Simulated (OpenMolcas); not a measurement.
**SiF2 (SMILES F[Si]F) at 5 levels**

We compute a comparison of 5 runs (HF/STO-3G, HF/3-21G, M06-2X/STO-3G, PBE0/def2-SVP, B3LYP/6-31G*) of SiF2. 

The calculation is run with OpenMolcas 26.06.

7 further runs of the same task are left out: 7 set aside as unsound or not needed.

**What is known from experiment.**

The species is the free difluorosilylene molecule, with a singlet ground state, X ¹A₁. All values are taken from reference works.

Geometry offers the most direct comparison. Microwave spectroscopy gives an equilibrium Si–F distance of 1.590 Å and an equilibrium F–Si–F angle of 100.8° [5], which correspond to the minimum of a calculated potential surface. The effective r₀ angle is 101.0° [4]. The rotational constants A₀ = 1.021, B₀ = 0.294 and C₀ = 0.228 cm⁻¹ [4] belong to the ground vibrational level, so constants computed from a static geometry differ from them by vibrational averaging.

For the gas, the symmetric stretch is given as 853 cm⁻¹ and the bend as 344 cm⁻¹ [3]. A second compilation puts the bend at 345 cm⁻¹, listed with matrix data but possibly from gas-phase work, and the symmetric and antisymmetric stretches of the matrix-isolated molecule at 851.5 and 864.6 cm⁻¹ [2]. These are observed fundamentals. Harmonic frequencies should lie above them, by roughly 10 cm⁻¹ for the stretches and less for the bend. The matrix values also contain a shift due to the host, which a calculation on the free molecule leaves out.

The electric dipole moment of the singlet is 1.23 ± 0.02 D [1].

Two excited states have r₀ structures from electronic spectroscopy. The triplet ³B₁ has a bond length of 1.586 Å and an angle of 113.1°, and the singlet ¹B₁ has 1.601 Å and 115.9° [3]. The origin T₀₀ of the triplet lies 26319.478 cm⁻¹ above the ground state [3]. It connects the lowest vibrational levels of the two states, so its counterpart is the adiabatic energy difference corrected for the change in zero-point energy, not the vertical excitation energy. The singlet A ¹B₁ is excited from the ground state at 225 nm in laser-induced fluorescence on fluorine-containing plasmas [6]. That wavelength marks a vibronic transition and is likewise no measure of the vertical energy.

The enthalpy of formation is much less settled. The values for the gas are −638 ± 6 kJ/mol at 298 K [9], −619 ± 17 kJ/mol from tensimetric work [7], −587.85 kJ/mol [8] and −582 kJ/mol from transpiration measurements [7]. The first two agree within their uncertainties. The last two are older values and carry less weight. With 56 kJ/mol between the extremes, the set can expose a gross error in a computed enthalpy but cannot rank good methods.

The first ionisation energy of 11.29 ± 0.1 eV, from retarding-potential-difference electron impact [10], is an old threshold. Later values are lower, near 10.8 eV, and it is a poor target for calculation.

Sources

[1] a printed reference work, on gas-phase electric dipole moments of inorganic molecules
[2] a printed reference work, on vibrational frequencies of triatomic metal halides
[3] a printed reference work, on spectroscopy of triatomic heavy carbene analogs
[4] a printed reference work, on rotational constants and geometry of small molecules
[5] a printed reference work, on gas-phase molecular structures of inorganic molecules
[6] a printed reference work, on laser-induced fluorescence detection of plasma species
[7] a printed reference work, on structures and heats of formation of silylenes
[8] a printed reference work, on thermochemical and exergy tables of inorganic chemicals
[9] a printed reference work, on enthalpies of formation of free radicals
[10] a printed reference work, on ionization and appearance potentials of silicon compounds

The runs below aren't set against these values.

## Step 1: The system as given

SiF2 has 3 atoms, charge 0, and is taken as a singlet. SMILES: `F[Si]F`. The shape is that of a PBE0-D4/def2-TZVP optimisation.

Bond lengths: F1–Si2 1.602 Å, Si2–F3 1.602 Å. Angles: F1–Si2–F3 100.6°.

## Step 2: Energy and gradient at HF/STO-3G (run 1)

The input, test.input:

```
* F2Si Hartree-Fock
&GATEWAY
BasLib
$CurrDir
Coord
3
angstrom
F        0.166300       1.246800       0.229400
Si      -0.594900      -0.046400      -0.330100
F        0.428600      -1.200400       0.100700
Basis
STO-3G
Group
NoSym
&SEWARD
&SCF
Thresholds
1e-10 1e-07 1e-07 1e-05
PrOrbitals
1 2
&ALASKA
```

The basis set STO-3G is read from a file made from the Basis Set Exchange's data (not shown).

Run with:

```
export MOLCAS_MEM=1860
pymolcas test.input > test.log
```

What it wrote:

```text
--- Start Module: gateway ---
[...]
--- Stop Module: gateway /rc=_RC_ALL_IS_WELL_ ---
[...]
      Basis functions           19
[...]
--- Start Module: scf ---
[...]
       Convergence after  11 Iterations
[...]
::    Total SCF energy                               -481.6838956002
[...]
      Total spin, S                                     0.0000000000
[...]
      Total electronic charge=   32.000000
      Total            charge=   -0.000000
[...]
      Dipole Moment (debye):
      Origin of the operator (angstrom)=   -0.0810   -0.0063   -0.0449
                   X= -7.7519E-01               Y= -6.0439E-02               Z= -4.3014E-01           Total=  8.8859E-01
      Quadrupole Moment (debye*angstrom):
[...]
--- Stop Module: scf /rc=_RC_ALL_IS_WELL_ ---
--- Start Module: alaska ---
[...]
 *              Molecular gradients               *
 **************************************************
  Irreducible representation: a
 ------------------------------------------------------------------------------------------
                              X                       Y                       Z
 ------------------------------------------------------------------------------------------
  F1               -1.10054698414039E-02    1.20348226446065E-02   -4.67384951891336E-03
  SI2               1.92662006179116E-02    1.50723674224218E-03    1.06909955832553E-02
  F3               -8.26073077652012E-03   -1.35420593868680E-02   -6.01714606433568E-03
 ------------------------------------------------------------------------------------------
--- Stop Module: alaska /rc=_RC_ALL_IS_WELL_ ---
[...]
```

It took 1.6 s on 1 thread of Arm Neoverse V2, shared host; peak memory 0.37 GiB.

## Step 3: Energy and forces at HF/3-21G (run 2)

The input, run.inp:

```
* F2Si Hartree-Fock
&GATEWAY
BasLib=$CurrDir
BasisSet
F.3-21G....
F1 0.166300 1.246800 0.229400 angstrom
F3 0.428600 -1.200400 0.100700 angstrom
End of Basis
BasisSet
Si.3-21G....
Si2 -0.594900 -0.046400 -0.330100 angstrom
End of Basis
&SEWARD
&SCF
Thresholds=1e-10 1e-07 1e-07 1e-05
PrOrbitals=1 1
&ALASKA
```

The basis set 3-21G is read from a file made from the Basis Set Exchange's data (not shown).

Run with:

```
export MOLCAS_MEM=1860
pymolcas run.inp > run.log
```

What it wrote:

```text
--- Start Module: gateway ---
[...]
--- Stop Module: gateway /rc=_RC_ALL_IS_WELL_ ---
[...]
      Basis functions           31
[...]
--- Start Module: scf ---
[...]
       Convergence after  11 Iterations
[...]
::    Total SCF energy                               -485.2991499831
[...]
      Total spin, S                                     0.0000000000
[...]
      Total electronic charge=   32.000000
      Total            charge=   -0.000000
[...]
      Dipole Moment (debye):
      Origin of the operator (angstrom)=   -0.0810   -0.0063   -0.0449
                   X= -1.3268E+00               Y= -1.0346E-01               Z= -7.3619E-01           Total=  1.5208E+00
      Quadrupole Moment (debye*angstrom):
[...]
--- Stop Module: scf /rc=_RC_ALL_IS_WELL_ ---
--- Start Module: alaska ---
[...]
 *              Molecular gradients               *
 **************************************************
  Irreducible representation: a
 ------------------------------------------------------------------------------------------
                              X                       Y                       Z
 ------------------------------------------------------------------------------------------
  F1               -1.32890139672996E-02   -1.04523872349649E-02   -8.42029560691859E-03
  F3               -1.52865503268274E-02    8.21854739838024E-03   -7.43636560078365E-03
  SI2               2.85755642941261E-02    2.23383983658487E-03    1.58566612077049E-02
 ------------------------------------------------------------------------------------------
--- Stop Module: alaska /rc=_RC_ALL_IS_WELL_ ---
[...]
```

Run time: 1.7 s. Hardware: 1 thread of Arm Neoverse V2, shared host; peak memory 0.37 GiB.

Runs 3 to 4 aren't shown in full; the table further down has their settings and results.

## Step 4: Energy and gradient at B3LYP/6-31G(d) (Cartesian functions) (run 5)

The input, test.inp:

```
&GATEWAY
  BasLib = $CurrDir
  Coord
  3
  bohr
  F      0.31426145     2.35611053     0.43350317
  Si    -1.12419807    -0.08768329    -0.62379859
  F      0.80993662    -2.26842724     0.19029542
  Basis = 6-31Gs
  Group = NoSym

&SEWARD
  GridInput
  Grid=UltraFine
  End of Grid

&SCF
  KSDFT = B3LYP
  Thresholds = 1e-10 1e-07 1e-07 1e-05
  PrOrbitals = 1 1

&ALASKA
```

The basis set 6-31G* is read from a file made from the Basis Set Exchange's data (not shown).

Run with:

```
export MOLCAS_MEM=1860
pymolcas test.inp > test.log
```

What it wrote:

```text
--- Start Module: gateway ---
[...]
--- Stop Module: gateway /rc=_RC_ALL_IS_WELL_ ---
[...]
      Basis functions           49
[...]
--- Start Module: scf ---
[...]
       Convergence after  11 Iterations
[...]
::    Total KS-DFT energy                            -489.2582653749
[...]
      Total spin, S                                     0.0000000000
[...]
      Total electronic charge=   32.000000
      Total            charge=   -0.000000
[...]
      Dipole Moment (debye):
      Origin of the operator (angstrom)=   -0.0810   -0.0063   -0.0449
                   X= -7.9040E-01               Y= -6.1621E-02               Z= -4.3858E-01           Total=  9.0603E-01
      Quadrupole Moment (debye*angstrom):
[...]
--- Stop Module: scf /rc=_RC_ALL_IS_WELL_ ---
[...]
--- Start Module: alaska ---
[...]
 *              Molecular gradients               *
 **************************************************
  Irreducible representation: a
 ------------------------------------------------------------------------------------------
                              X                       Y                       Z
 ------------------------------------------------------------------------------------------
  F1               -4.11733737016640E-03   -8.57314119825858E-03   -3.20173651334699E-03
  SI2               9.98562480637588E-03    7.82864575887610E-04    5.54130223462579E-03
  F3               -5.86828743623258E-03    7.79027662235166E-03   -2.33956572126859E-03
 ------------------------------------------------------------------------------------------
--- Stop Module: alaska /rc=_RC_ALL_IS_WELL_ ---
[...]
```

Run time: 6.6 s. Hardware: 1 thread of Arm Neoverse V2, shared host; peak memory 0.38 GiB.

## Step 5: The series

```tsv
run	level	integration grid	Cartesian functions	energy (Eh)	dipole moment (D)	HOMO energy (eV)	LUMO energy (eV)	wall time
1	HF/STO-3G	–	no	-481.683896	0.89	-6.85	6.81	1.6 s
2	HF/3-21G	–	no	-485.299150	1.52	-10.94	1.15	1.7 s
3	M06-2X/STO-3G	UltraFine	no	-482.935871	0.34	-4.63	4.01	3.9 s
4	PBE0/def2-SVP	UltraFine	no	-488.694164	0.99	-8.19	-1.98	6 s
5	B3LYP/6-31G* (Cartesian functions)	UltraFine	yes	-489.258265	0.91	-7.87	-2.05	6.6 s
```

## Step 6: Results

| quantity | value |
| --- | --- |
| run 5: total energy | -489.25827 Eh |
| run 5: dipole moment | 0.91 D |
| run 5: HOMO energy | -7.87 eV |
| run 5: LUMO energy | -2.05 eV |
| run 5: HOMO–LUMO gap | 5.82 eV |
| run 5: largest force on an atom | 0.589 eV/Å |

What this shows: The dipole moment (its size) runs from 0.34 D (M06-2X/STO-3G) to 1.52 D (HF/3-21G). The two ends differ in method and basis. The HOMO–LUMO gap runs from 5.82 eV (B3LYP/6-31G*) to 13.65 eV (HF/STO-3G). Totals of different functionals can't be ranked against each other. In runs 1, 3 the basis is minimal, so the values are rough. All runs together took 20 s, the longest 6.6 s.
